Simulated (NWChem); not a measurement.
# GeH3Cl (chlorogermane): r2SCAN/def2-SVP

What is the vertical ionisation energy of GeH3Cl (chlorogermane) at r2SCAN/def2-SVP? 

The results are computed with NWChem 7.3.0.

**What is known from experiment.**

The values here refer to the free GeH₃Cl molecule, a symmetric top of C₃ᵥ symmetry, and all are compiled values from reference works. The Ge–Cl bond length is 2.150 Å, from infrared and microwave spectroscopy of the gas [3]. The total electric dipole moment in the gas phase is 2.13 ± 0.02 D [2].

Vibrational spectroscopy of the gas gives all six fundamentals, three of species a₁ and three doubly degenerate ones of species e. The Ge–H stretches lie at 2121 cm⁻¹ (ν₁, a₁) and 2129.1 cm⁻¹ (ν₄, e) [1]. The GeH₃ deformations follow at 848 cm⁻¹ (ν₂, a₁) and 874.7 cm⁻¹ (ν₅, e), and the GeH₃ rock at 603.9 cm⁻¹ (ν₆, e) [1]. The lowest fundamental, mainly the Ge–Cl stretch, is at 423 cm⁻¹ (ν₃, a₁) [1]. The two Ge–H stretches are thus only about 8 cm⁻¹ apart, with the degenerate one higher, while the two deformations differ by about 27 cm⁻¹ in the same order.

These are observed fundamentals, and anharmonicity places the two Ge–H stretches some tens of cm⁻¹ below the corresponding harmonic frequencies, with much smaller effects expected for the Ge–Cl stretch. The compiled values suit a general check of a calculation better than a fine test.

Sources

[1] a printed reference work, on vibrational frequencies of small polyatomic molecules
[2] a printed reference work, on gas-phase electric dipole moments of inorganic molecules
[3] a printed reference work, on gas-phase molecular structures, bond lengths and angles

The runs below aren't set against these values.

## Step 1: Starting point

GeH3Cl: 5 atoms, total charge 0, spin state singlet. SMILES: `[Cl][GeH3]`. The coordinates come from a PBE0-D4/def2-TZVP relaxation.

Bond lengths: Cl1–Ge2 2.155 Å, Ge2–H3 1.532 Å, Ge2–H4 1.532 Å, Ge2–H5 1.532 Å. Angles: Cl1–Ge2–H3 107.1°, Cl1–Ge2–H4 107.1°, Cl1–Ge2–H5 107.1°, H3–Ge2–H4 111.7°, H3–Ge2–H5 111.7°, H4–Ge2–H5 111.7°.

## Step 2: A single-point energy at r2SCAN/def2-SVP

The input, mol.xyz:

```xyz
5
ClGeH3 energy
Cl    -1.875800    -0.025100     0.641300
Ge     0.161800    -0.013900    -0.060600
H      0.160400     0.656200    -1.438100
H      0.619000    -1.473700    -0.140600
H      0.984500     0.782900     0.956700
```

The input, mol.nw:

```
start mol
title "ClGeH3 energy"
memory stack 880 mb heap 220 mb global 1100 mb
charge 0

geometry noautosym nocenter noautoz
load mol.xyz
end

basis spherical bse
* library def2-SVP
end

dft
xc r2scan
mult 1
grid fine
convergence energy 1e-08
maxiter 100
mulliken
print low
end

task dft energy
```

The run is started by

```console
nwchem mol.nw > mol.out
```

Log:

```text
[...]
 d= 0,ls=0.0,diis     1  -2538.5542463124 -2.71D+03  1.54D-02  2.61D-01     0.9
[...]
 d= 0,ls=0.0,diis     8  -2538.5906778267  2.78D-09  7.07D-06  1.95D-07     5.3
         Total DFT energy =    -2538.590677826656
      One electron energy =    -3882.912206882638
           Coulomb energy =     1276.321147333628
    Exchange-Corr. energy =     -108.393452975264
 Nuclear repulsion energy =      176.393834697617
[...]
      Total Density - Mulliken Population Analysis
     ---------------------------------------------
    Atom       Charge   Shell Charges
 -----------   ------   -------------------------------------------------------
    1 Cl  17    17.28   2.00  1.99  1.24  0.74  5.93  2.13  3.24  0.02
    2 Ge  32    31.55   2.00  2.00  1.99  1.20  0.09  6.00  5.98  1.40  0.75  8.09  1.80  0.25
    3 H    1     1.06   0.72  0.33  0.01
    4 H    1     1.06   0.72  0.33  0.01
    5 H    1     1.06   0.72  0.33  0.01
[...]
```

Run time: 6 s. Hardware: 1 thread of AMD EPYC 9R45 (Zen 5), shared host; peak memory 0.11 GiB.

## Step 3: The doublet cation at the same level

The input, m1.nw:

```
start m1
title "ClGeH3"
memory 2200 mb
charge 1
geometry units angstrom noautosym nocenter noautoz
  Cl   -1.875800   -0.025100    0.641300
  Ge    0.161800   -0.013900   -0.060600
  H     0.160400    0.656200   -1.438100
  H     0.619000   -1.473700   -0.140600
  H     0.984500    0.782900    0.956700
end
basis spherical bse
  * library def2-SVP
end
dft
  xc r2scan
  mult 2
  grid fine
  convergence energy 1e-08
  iterations 100
  mulliken
  print low
end
task dft
```

The run is started by

```console
nwchem m1.nw > m1.out
```

Log:

```text
[...]
 d= 0,ls=0.0,diis     1  -2537.8869967052 -2.71D+03  1.39D-02  1.41D+00     1.2
[...]
 d= 0,ls=0.5,diis    67  -2538.1833404171 -3.95D-09  1.82D-06  1.76D-08    61.6
[...]
         Total DFT energy =    -2538.183340439510
      One electron energy =    -3868.724733339717
           Coulomb energy =     1262.186097210017
    Exchange-Corr. energy =     -108.038539007426
 Nuclear repulsion energy =      176.393834697617
[...]
      Total Density - Mulliken Population Analysis
     ---------------------------------------------
    Atom       Charge   Shell Charges
 -----------   ------   -------------------------------------------------------
    1 Cl  17    16.80   2.00  1.99  1.32  0.67  5.93  2.10  2.78  0.02
    2 Ge  32    31.51   2.00  2.00  1.99  1.27  0.06  6.00  5.98  1.42  0.67  8.09  1.81  0.23
    3 H    1     0.87   0.66  0.20  0.01
    4 H    1     0.88   0.66  0.20  0.01
    5 H    1     0.94   0.69  0.23  0.01
[...]
      <S2> =      0.7575 (Exact =     0.7500)
[...]
```

Wall time 63 s (1 thread of AMD EPYC 9R45 (Zen 5), shared host); peak memory 0.12 GiB.

## Step 4: Summary of results

Level: r2SCAN/def2-SVP.

```
                                          quantity           value
                      singlet GeH3Cl: total energy  -2538.59068 Eh
                      doublet cation: total energy  -2538.18334 Eh
                              doublet cation: ⟨S²⟩           0.757
vertical ionisation energy (to the doublet cation)       11.084 eV
```

In words: Removing an electron at fixed nuclei costs 11.08 eV (256 kcal/mol). Mulliken charges (singlet GeH3Cl) run from -0.28 on Cl1 to +0.45 on Ge2; they depend strongly on the basis. Mulliken charges (doublet cation) run from +0.06 on H5 to +0.49 on Ge2.
